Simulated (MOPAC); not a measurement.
# OF2 (oxygen difluoride) at PM6-ORG

Aim: the vertical ionisation energy of OF2 (oxygen difluoride) at PM6-ORG, from 2 runs. 

The results are computed with MOPAC 23.2.5.

3 further runs of the same task are left out: 3 set aside as unsound or not needed.

**Experimental background.**

Oxygen difluoride, F₂O: measured properties of the free molecule

Oxygen difluoride is a bent molecule of C₂ᵥ symmetry, in which two equal single bonds join the fluorine atoms to a central oxygen that keeps two lone pairs. All values here are for the gas and come from reference works.

Microwave spectroscopy gives an equilibrium O–F distance of 1.4053 Å and an equilibrium F–O–F angle of 103.07° [6]. Another compilation lists 1.42 Å [5], an older value that is too long by about 0.015 Å. The angle hardly changes between compilations: 103.1° for the effective r₀ structure [4] and 103.2° [5].

Because the two fluorine atoms lie close to the axis of least inertia, the molecule is a near-prolate asymmetric top. Its rotational constants in the ground vibrational level are A₀ = 1.961 cm⁻¹, B₀ = 0.363 cm⁻¹ and C₀ = 0.306 cm⁻¹ [4].

Although the bonds are polar, the total dipole moment is small, listed as 0.297 D [7] and 0.30 D [8]. A further entry of 0.2 D [5] is old and coarse, and is too low.

The bonds are weak, and the molecule lies slightly above its elements in enthalpy. The formation enthalpy of the ideal gas at 0 K is 6.40 ± 0.38 kcal/mol [3]. The standard enthalpy of formation is given as 24.7 kJ/mol [1], or about 5.9 kcal/mol; an older compiled value at 298.15 K is 5.5 kcal/mol [2], which is somewhat low. The step from 6.40 to 5.9 kcal/mol is about what the heat contents of the molecule and its elements require between 0 K and room temperature. Zero-point energy matters here: it raises the 0 K formation enthalpy by roughly 0.7 kcal/mol over the static reaction energy, which is more than the quoted uncertainty.

Sources

[1] a printed reference work, on thermochemical data of elements and inorganic compounds
[2] a printed reference work, on heats and free energies of formation, inorganic compounds
[3] a printed reference work, on enthalpies of formation of small gas molecules
[4] a printed reference work, on rotational constants and geometry of small molecules
[5] a printed reference work, on dipole moments and bond data of small molecules
[6] a printed reference work, on gas-phase molecular structures of inorganic molecules
[7] a printed reference work, on dielectric and surface properties of inorganic substances
[8] a printed reference work, on bond lengths and dipole moments of small molecules

The runs below aren't set against these values.

## Step 1: The molecule

OF2 has 3 atoms, charge 0, and is taken as a singlet. SMILES: `FOF`. Geometry: optimised at PM6-ORG.

Bond lengths: F1–O2 1.400 Å, O2–F3 1.400 Å. Angles: F1–O2–F3 98.8°.

## Step 2: The harmonic vibrations at PM6-ORG

job.mop

```
force thermo(298,398,100) pm6-org aux(precision=6) t=10m threads=1
oxygen difluoride, PM6-ORG
FOF
F      0.942267 1    -0.358775 1     0.458705 1
O     -0.000150 1     0.601715 1     0.072194 1
F     -0.926089 1    -0.243731 1    -0.550526 1
```

The run is started by

```console
$ mopac job.mop
```

job.out:

```text
MOPAC v23.2.5
PM6-ORG CALCULATION RESULTS
[...]
           Empirical Formula: O F2  =     3 atoms
      MOLECULAR POINT GROUP   :   C2v
[...]
 DIPOLE           X         Y         Z       TOTAL
 POINT-CHG.     0.220    -0.257     0.000     0.338
 HYBRID        -0.030     0.035    -0.000     0.046
 SUM            0.190    -0.222    -0.000     0.293
          GRADIENT NORM =   0.09380
[...]
          ZERO POINT ENERGY       3.822 KCAL/MOL
[...]
 FREQUENCY           393.50         F 1 -- F 3         +49.7% (121.7%)    100.0%
[...]
 FREQUENCY          1131.31         O 2 -- F 3         +44.2% ( 82.3%)     81.5%
[...]
 FREQUENCY          1148.42         O 2 -- F 3         +41.9% ( 79.3%)     74.3%
[...]
   TEMP. (K)   PARTITION FUNCTION   H.O.F.    ENTHALPY  HEAT CAPACITY ENTROPY
                                   KCAL/MOL   CAL/MOLE    CAL/K/MOL  CAL/K/MOL
 298.00  VIB.     0.1186D+01                   224.5743     1.9781     1.0918
         ROT.     0.5528D+04                   888.2803     2.9808    20.1058
         INT.     0.6554D+04                  1112.8546     4.9589    21.1976
         TRA.     0.3836D+27                  1480.4672     4.9680    37.8788
         TOT.                       11.099    2593.3217     9.9269    59.0764
 298.00  VIB.     0.1186D+01                   224.5743     1.9781     1.0918
         ROT.     0.5528D+04                   888.2803     2.9808    20.1058
[...]
           FORCE CONSTANT IN CARTESIAN COORDINATES (Millidynes/A)
    ATOM   CHEMICAL       X               Y               Z
   NUMBER   SYMBOL  FORCE CONSTANT  FORCE CONSTANT  FORCE CONSTANT
      1       F        6.758401        0.522592        0.002579
      2       O        6.870203        6.831869        0.004635
      3       F        0.730241        6.550752        0.002579
[...]
 * JOB ENDED NORMALLY *
[...]
```

Wall time 0.04 s (1 thread of Arm Neoverse N1, shared host).

## Step 3: The doublet cation: the energy at PM6-ORG

input.mop

```
pm6-org doublet disp charge=1 1scf aux(precision=6) threads=1
F2O energy

F      0.942267 1    -0.358775 1     0.458705 1
O     -0.000150 1     0.601715 1     0.072194 1
F     -0.926089 1    -0.243731 1    -0.550526 1
```

The run is started by

```console
$ mopac input.mop
```

input.out, cut to the lines that bear on the results:

```text
MOPAC v23.2.5
PM6-ORG CALCULATION RESULTS
[...]
           Empirical Formula: O F2  =     3 atoms
      MOLECULAR POINT GROUP   :   C2v
[...]
     SCF FIELD WAS ACHIEVED
[...]
                              SUM =        290.11975 KCAL/MOL = FINAL HEAT OF FORMATION
          TOTAL ENERGY            =      -1211.27788 EV
          ELECTRONIC ENERGY       =      -2125.59398 EV
          CORE-CORE REPULSION     =        914.31610 EV
          COSMO AREA              =         65.24 SQUARE ANGSTROMS
          COSMO VOLUME            =         46.01 CUBIC ANGSTROMS
          IONIZATION POTENTIAL    =         22.320868 EV
          ALPHA SOMO LUMO (EV)    =        -22.321-10.149
          BETA  SOMO LUMO (EV)    =        -23.194-11.580
          NO. OF ALPHA ELECTRONS  =         10
          NO. OF BETA  ELECTRONS  =          9
          MOLECULAR WEIGHT        =         53.9962         POINT GROUP:  C2v
[...]
                             CARTESIAN COORDINATES
   1    F        0.942267000    -0.358775000     0.458705000
   2    O       -0.000150000     0.601715000     0.072194000
   3    F       -0.926089000    -0.243731000    -0.550526000
           Empirical Formula: O F2  =     3 atoms
      MOLECULAR POINT GROUP   :   C2v
[...]
              NET ATOMIC CHARGES AND DIPOLE CONTRIBUTIONS
  ATOM NO.   TYPE          CHARGE      No. of ELECS.   s-Pop       p-Pop
    1          F           0.214507        6.7855     1.99740     4.78809
    2          O           0.570977        5.4290     1.99173     3.43729
    3          F           0.214515        6.7855     1.99740     4.78809
 DIPOLE           X         Y         Z       TOTAL
 POINT-CHG.    -0.011     1.191     0.156     1.201
 HYBRID         0.001    -0.058    -0.008     0.059
 SUM           -0.010     1.133     0.148     1.143
[...]
                    (S**2)  =    0.765063
[...]
 * JOB ENDED NORMALLY *
[...]
```

Run time: 0.04 s. Hardware: 1 thread of Arm Neoverse N1, shared host.

## Step 4: What came out

At PM6-ORG:

```
                                          quantity           value
                 run 2, PM6-ORG: heat of formation   11.1 kcal/mol
        run 2, PM6-ORG: lowest harmonic wavenumber        394 cm⁻¹
       run 2, PM6-ORG: highest harmonic wavenumber       1148 cm⁻¹
                 run 2, PM6-ORG: zero-point energy     16.0 kJ/mol
                      doublet cation: total energy    -44.51364 Eh
        doublet cation: HOMO energy (over α and β)       -22.32 eV
                 doublet cation: dispersion energy    -6.74 kJ/mol
                 doublet cation: heat of formation  290.1 kcal/mol
                              doublet cation: ⟨S²⟩           0.765
vertical ionisation energy (to the doublet cation)       12.099 eV
```

What this shows: Removing an electron at fixed nuclei costs 12.10 eV (279 kcal/mol). All 3 modes (run 2, PM6-ORG) are real, so the shape is a minimum at this level.
